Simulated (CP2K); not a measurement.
# KI (Potassium Iodide): revPBE-D3(BJ)/TZV2P-MOLOPT-PBE-GTH (core potential), part 2 of 2

CP2K 2026.2. Earlier steps stand in the parts before.

### Step 3. The triplet at the same level

job.inp

```
&force_eval
  method QUICKSTEP
  &dft
    basis_set_file_name BASIS_MOLOPT_UZH
    potential_file_name POTENTIAL_UZH
    multiplicity 3
    uks T
    ! Quickstep
    &qs
      method GPW
      eps_default 1.0E-10
    &end qs
    &mgrid
      cutoff 400
      rel_cutoff 50
      ngrids 4
    &end mgrid
    &poisson
      periodic NONE
      poisson_solver MULTIPOLE
    &end poisson
    &scf
      scf_guess ATOMIC
      eps_scf 1.0E-06
      max_scf 40
      &ot
        minimizer CG
        preconditioner FULL_SINGLE_INVERSE
        linesearch 3PNT
      &end ot
      &outer_scf
        eps_scf 1.0E-06
        max_scf 10
      &end outer_scf
    &end scf
    ! exchange and correlation
    &xc
      &xc_functional
        &pbe
          parametrization REVPBE
        &end pbe
      &end xc_functional
      &vdw_potential
        potential_type PAIR_POTENTIAL
        &pair_potential
          type DFTD3(BJ)
          parameter_file_name dftd3.dat
          reference_functional revPBE
          r_cutoff 15
        &end pair_potential
      &end vdw_potential
    &end xc
    &print
      &moments
        periodic F
        reference COM
        max_moment 1
      &end moments
      &mo_cubes
        nlumo 5
        nhomo -1
        write_cube F
      &end mo_cubes
      &hirshfeld OFF
      &end hirshfeld
    &end print
  &end dft
  &subsys
    ! vacuum box
    &cell
      abc 9.4 9.4 12.4
      periodic NONE
    &end cell
    &coord
      UNIT bohr
      K      0.0000000     0.0000000     0.0000000
      I      0.0000000     0.0000000     5.7595904
    &end coord
    &topology
      &center_coordinates
      &end center_coordinates
    &end topology
    &kind K
      basis_set TZV2P-MOLOPT-PBE-GTH-q9
      potential GTH-PBE-q9
    &end kind
    &kind I
      basis_set TZV2P-MOLOPT-PBE-GTH-q7
      potential GTH-PBE-q7
    &end kind
  &end subsys
&end force_eval
&global
  project job
  run_type ENERGY
  print_level MEDIUM
&end global
```

Started as:

```bash
$ OMP_NUM_THREADS=1 cp2k.psmp job.inp > job.out
```

The log of the run:

```text
CP2K| version string:                                       CP2K version 2026.2
 CP2K| Input file name                                                   job.inp

 GLOBAL| Basis set file name                                    BASIS_MOLOPT_UZH
 GLOBAL| Potential file name                                       POTENTIAL_UZH
 GLOBAL| Coordinate file name                                      __STD_INPUT__
 GLOBAL| Method name                                                        CP2K
 GLOBAL| Project name                                                        job
 GLOBAL| Run type                                                         ENERGY
 GLOBAL| FFT library                                                       FFTW3
 GLOBAL| Diagonalization library                                       ScaLAPACK
 GLOBAL| Global print level                                               MEDIUM
 GLOBAL| Total number of message passing processes                             1
 GLOBAL| Number of threads for this process                                    1
 GLOBAL| CPU model name                                                  UNKNOWN

 CELL| Volume [angstrom^3]:                                          1095.664000
 CELL| Vector a [angstrom]:       9.400     0.000     0.000   |a| =     9.400000
 CELL| Vector b [angstrom]:       0.000     9.400     0.000   |b| =     9.400000
 CELL| Vector c [angstrom]:       0.000     0.000    12.400   |c| =    12.400000
 CELL| Angle (b,c), alpha [degree]:                                    90.000000
 CELL| Angle (a,c), beta  [degree]:                                    90.000000
 CELL| Angle (a,b), gamma [degree]:                                    90.000000
 CELL| Numerically orthorhombic:                                             YES
 CELL| Periodicity                                                          NONE

 GENERATE|  Preliminary Number of Bonds generated:                             0
 GENERATE|  Achieved consistency in connectivity generation.

 PW_GRID| Information for grid number                                          1
 PW_GRID| Cutoff [a.u.]                                                     20.7
 PW_GRID| spherical cutoff:                                                   NO
 PW_GRID|   Bounds   1              0      49                Points:          50
 PW_GRID|   Bounds   2              0      49                Points:          50
 PW_GRID|   Bounds   3              0      49                Points:          50
 PW_GRID| Volume element (a.u.^3)  0.5915E-01     Volume (a.u.^3)      7393.9073
 PW_GRID| Grid span                                                    HALFSPACE

 DFT| Spin unrestricted (spin-polarized) Kohn-Sham calculation               UKS
 DFT| Multiplicity                                                             3
 DFT| Number of spin states                                                    2
 DFT| Charge                                                                   0
 DFT| Self-interaction correction (SIC)                                       NO
 DFT| Cutoffs: density                                              1.000000E-10
 DFT|          gradient                                             1.000000E-10
 DFT|          tau                                                  1.000000E-10
 DFT|          cutoff_smoothing_range                               0.000000E+00
 DFT| XC density smoothing                                                  NONE
 DFT| XC derivatives                                                          PW

 FUNCTIONAL| PBE:

 vdW POTENTIAL|                                                   Pair Potential
 vdW POTENTIAL|          DFT-D3 (Version 3.1)
 vdW POTENTIAL|          Potential Form: S. Grimme et al, JCP 132: 154104 (2010)
 vdW POTENTIAL|          BJ Damping: S. Grimme et al, JCC 32: 1456 (2011)
 vdW POTENTIAL|          Cutoff Radius [Bohr]:                             28.35
 vdW POTENTIAL|          s6 Scaling Factor:                               1.0000
 vdW POTENTIAL|          a1 Damping Factor:                               0.5238
 vdW POTENTIAL|          s8 Scaling Factor:                               2.3550
 vdW POTENTIAL|          a2 Damping Factor:                               3.5016
 vdW POTENTIAL|          Cutoff for CN calculation:                   0.1000E-05

 QS| Method:                                                                 GPW
 QS| Density plane wave grid type                        NON-SPHERICAL FULLSPACE
 QS| Number of grid levels:                                                    4
 QS| Density cutoff [a.u.]:                                                200.0
 QS| Multi grid cutoff [a.u.]: 1) grid level                               200.0
 QS|                           2) grid level                                66.7
 QS|                           3) grid level                                22.2
 QS|                           4) grid level                                 7.4
 QS| Grid level progression factor:                                          3.0
 QS| Relative density cutoff [a.u.]:                                        25.0
 QS| Interaction thresholds: eps_pgf_orb:                                1.0E-05
 QS|                         eps_filter_matrix:                          0.0E+00
 QS|                         eps_core_charge:                            1.0E-12
 QS|                         eps_rho_gspace:                             1.0E-10
 QS|                         eps_rho_rspace:                             1.0E-10
 QS|                         eps_gvg_rspace:                             1.0E-05
 QS|                         eps_ppl:                                    1.0E-02
[... 155 lines left out ...]
  Decoupling Energy:                                               0.0004043037
[... 17 lines left out ...]
  Decoupling Energy:                                               0.0000003212
[... 17 lines left out ...]
  Decoupling Energy:                                               0.0000017235
[... 17 lines left out ...]
  Decoupling Energy:                                               0.0000014642
[... 17 lines left out ...]
  Decoupling Energy:                                               0.0000017114
[... 17 lines left out ...]
  Decoupling Energy:                                               0.0000014621
[... 17 lines left out ...]
  Decoupling Energy:                                               0.0000016857
[... 17 lines left out ...]
  Decoupling Energy:                                               0.0000027893
[... 17 lines left out ...]
  Decoupling Energy:                                               0.0000030294
[... 17 lines left out ...]
  Decoupling Energy:                                               0.0000032927
[... 17 lines left out ...]
  Decoupling Energy:                                               0.0000034527
[... 17 lines left out ...]
  Decoupling Energy:                                               0.0000035334
[... 17 lines left out ...]
  Decoupling Energy:                                               0.0000034180
[... 24 lines left out ...]
  Total energy:                                               -39.68891094930308
[... 27 lines left out ...]
  Decoupling Energy:                                               0.0000034228
[... 17 lines left out ...]
  Decoupling Energy:                                               0.0000034539
[... 17 lines left out ...]
  Decoupling Energy:                                               0.0000034629
[... 17 lines left out ...]
  Decoupling Energy:                                               0.0000034809
[... 17 lines left out ...]
  Decoupling Energy:                                               0.0000034637
[... 17 lines left out ...]
  Decoupling Energy:                                               0.0000034526
[... 17 lines left out ...]
  Decoupling Energy:                                               0.0000034530
[... 17 lines left out ...]
  Decoupling Energy:                                               0.0000034643
[... 17 lines left out ...]
  Decoupling Energy:                                               0.0000035264
[... 17 lines left out ...]
  Decoupling Energy:                                               0.0000035149
[... 17 lines left out ...]
  Decoupling Energy:                                               0.0000034477
[... 17 lines left out ...]
  Decoupling Energy:                                               0.0000034405
[... 17 lines left out ...]
  Decoupling Energy:                                               0.0000034524
[... 24 lines left out ...]
  outer SCF iter =    2 RMS gradient =   0.12E-04 energy =        -39.6889181613
[... 27 lines left out ...]
  Decoupling Energy:                                               0.0000034598
[... 17 lines left out ...]
  Decoupling Energy:                                               0.0000034610
[... 17 lines left out ...]
  Decoupling Energy:                                               0.0000034619
[... 17 lines left out ...]
  Decoupling Energy:                                               0.0000034612
[... 17 lines left out ...]
  Decoupling Energy:                                               0.0000034601
[... 17 lines left out ...]
  Decoupling Energy:                                               0.0000034608
[... 17 lines left out ...]
  Decoupling Energy:                                               0.0000034614
[... 17 lines left out ...]
  Decoupling Energy:                                               0.0000034626
[... 17 lines left out ...]
  Decoupling Energy:                                               0.0000034640
[... 17 lines left out ...]
  Decoupling Energy:                                               0.0000034641
[... 17 lines left out ...]
  Decoupling Energy:                                               0.0000034616
[... 17 lines left out ...]
  Decoupling Energy:                                               0.0000034615
[... 1 line left out ...]
  Decoupling Energy:                                               0.0000034614
     - OT LS       0.78E-01    1.5                      -39.6889182215
  Decoupling Energy:                                               0.0000034615
    37 OT CG       0.63E-01    2.6     0.00000136       -39.6889182215 -1.15E-10
  Decoupling Energy:                                               0.0000034613
     - OT LS       0.88E-01    1.5                      -39.6889182216
  Decoupling Energy:                                               0.0000034613
     - OT LS       0.12E+00    1.5                      -39.6889182216
  Decoupling Energy:                                               0.0000034612
    38 OT CG       0.95E-01    2.6     0.00000089       -39.6889182216 -9.19E-11

  *** SCF run converged in    38 steps ***

  Electronic density on regular grids:        -16.0000000006       -0.0000000006
  Core density on regular grids:               15.9999999980       -0.0000000020
  Total charge density on r-space grids:       -0.0000000026
  Total charge density g-space grids:          -0.0000000026

  Overlap energy of the core charge distribution:               0.00000000000000
  Self energy of the core charge distribution:                -85.08654291658704
  Core Hamiltonian energy:                                     19.02704820285702
  Hartree energy:                                              32.93323890431388
  Exchange-correlation energy:                                 -6.56070561969021
  Dispersion energy:                                           -0.00195679250367

  Total energy:                                               -39.68891822161001

  outer SCF iter =    3 RMS gradient =   0.89E-06 energy =        -39.6889182216
  outer SCF loop converged in   3 iterations or  348 steps

  Integrated spin density:                                          2.0000000000
  Integrated absolute spin density:                                 2.0607277938
  Ideal and single determinant S**2 :                    2.000000       2.003546

 !-----------------------------------------------------------------------------!
                     Mulliken Population Analysis

 #  Atom  Element  Kind  Atomic population (alpha,beta) Net charge  Spin moment
       1     K        1         5.051810     4.039375    -0.091185     1.012434
       2     I        2         3.948190     2.960625     0.091185     0.987566
 # Total charge and spin        9.000000     7.000000     0.000000     2.000000

 !-----------------------------------------------------------------------------!

 ELECTRIC/MAGNETIC MOMENTS
  Reference Point [Bohr]              8.88171282      8.88171282     13.23955243
  Charges
    Electronic=    -16.00000000    Core=    16.00000000    Total=     0.00000000
  Dipoles are based on the traditional operator.
  Dipole moment [Debye]
    X=  0.4626903E-04 Y= -0.1440711E-03 Z=  0.2751627E+01  Total=      2.7516268

  Eigenvalues of the occupied subspace spin            1
 ---------------------------------------------
      -1.27723493     -0.68723843     -0.67012806     -0.66975530
      -0.65840313     -0.32300898     -0.28563865     -0.27922709
      -0.07051140
 Fermi Energy [eV] :   -1.918713

  Eigenvalues of the occupied subspace spin            2
 ---------------------------------------------
      -1.27550031     -0.67635148     -0.66756569     -0.66733181
      -0.63503903     -0.27444773     -0.26874810
 Fermi Energy [eV] :   -7.313008

  Using OT eigensolver for additional unoccupied orbitals spin            1
  Lowest Eigenvalues of the unoccupied subspace spin            1
 -----------------------------------------------------
 OT| Eigensolver reached convergence in 71 iterations
      -0.02256113     -0.01823494     -0.01195975      0.02059459
       0.02081807

  Using OT eigensolver for additional unoccupied orbitals spin            2
  Lowest Eigenvalues of the unoccupied subspace spin            2
 -----------------------------------------------------
 OT| Eigensolver reached convergence in 73 iterations
      -0.25604171     -0.04411091      0.00891032      0.00941116
       0.01289290

 HOMO - LUMO gap [eV] :    1.304793
 HOMO - LUMO gap [eV] :    0.345758

 ENERGY| Total FORCE_EVAL ( QS ) energy [hartree]            -39.688918221610010

 MEMORY| Estimated peak process memory [MiB]                                1109

 -------------------------------------------------------------------------------
 ----                             MULTIGRID INFO                            ----
 -------------------------------------------------------------------------------
 count for grid        1:           6495          cutoff [a.u.]          200.00
 count for grid        2:          15336          cutoff [a.u.]           66.67
 count for grid        3:           7253          cutoff [a.u.]           22.22
 count for grid        4:           3752          cutoff [a.u.]            7.41
 total gridlevel count  :          32836

 -------------------------------------------------------------------------------
 -                                                                             -
 -                                T I M I N G                                  -
 -                                                                             -
 -------------------------------------------------------------------------------
 SUBROUTINE                       CALLS  ASD         SELF TIME        TOTAL TIME
                                MAXIMUM       AVERAGE  MAXIMUM  AVERAGE  MAXIMUM
 CP2K                                 1  1.0    0.145    0.145  692.821  692.821
 qs_energies                          1  2.0    0.000    0.000  692.137  692.137
 scf_env_do_scf                       1  3.0    0.001    0.001  690.813  690.813
 scf_env_do_scf_inner_loop          348  4.0    0.031    0.031  683.568  683.568
 qs_ks_update_qs_env                351  5.0    0.003    0.003  541.003  541.003
 rebuild_ks_matrix                  348  6.0    0.001    0.001  540.979  540.979
 qs_ks_build_kohn_sham_matrix       348  7.0    0.044    0.044  540.978  540.978
 qs_vxc_create                      348  8.0    0.006    0.006  481.836  481.836
 fft_wrap_pw1pw2                   7585 10.0    0.142    0.142  396.119  396.119
 fft_wrap_pw1pw2_200               4783 11.7   47.341   47.341  379.961  379.961
 xc_rho_set_and_dset_create         348 10.0    5.476    5.476  379.307  379.307
 xc_exc_calc                        230  9.0    1.545    1.545  250.268  250.268
 xc_vxc_pw_create                   118  9.0    2.637    2.637  231.562  231.562
 xc_pw_derive                      2796 11.0    0.034    0.034  230.507  230.507
 xc_functional_eval                 348 11.0    0.003    0.003  220.400  220.400
 -------------------------------------------------------------------------------

 -------------------------------------------------------------------------------
```

It took 12 min on 1 thread of Arm Neoverse V1, shared host; peak memory 1.1 GiB.

### Step 4. Summary of results

The summary covers parts 1 to 2.

At revPBE-D3(BJ)/TZV2P-MOLOPT-PBE-GTH (core potential):

```
                                        quantity         value
                           singlet: total energy  -39.82829 Eh
                          singlet: dipole moment       10.46 D
                            singlet: HOMO energy      -4.37 eV
                            singlet: LUMO energy      -1.89 eV
                          singlet: HOMO–LUMO gap       2.47 eV
                      singlet: dispersion energy  -5.14 kJ/mol
                           triplet: total energy  -39.68892 Eh
                          triplet: dipole moment        2.75 D
     triplet: HOMO energy (highest over α and β)      -1.92 eV
                      triplet: dispersion energy  -5.14 kJ/mol
                                   triplet: ⟨S²⟩         2.004
vertical energy of the triplet above the singlet      3.793 eV
```

**Reading.** At this shape the triplet lies 3.79 eV (87 kcal/mol) above the singlet.
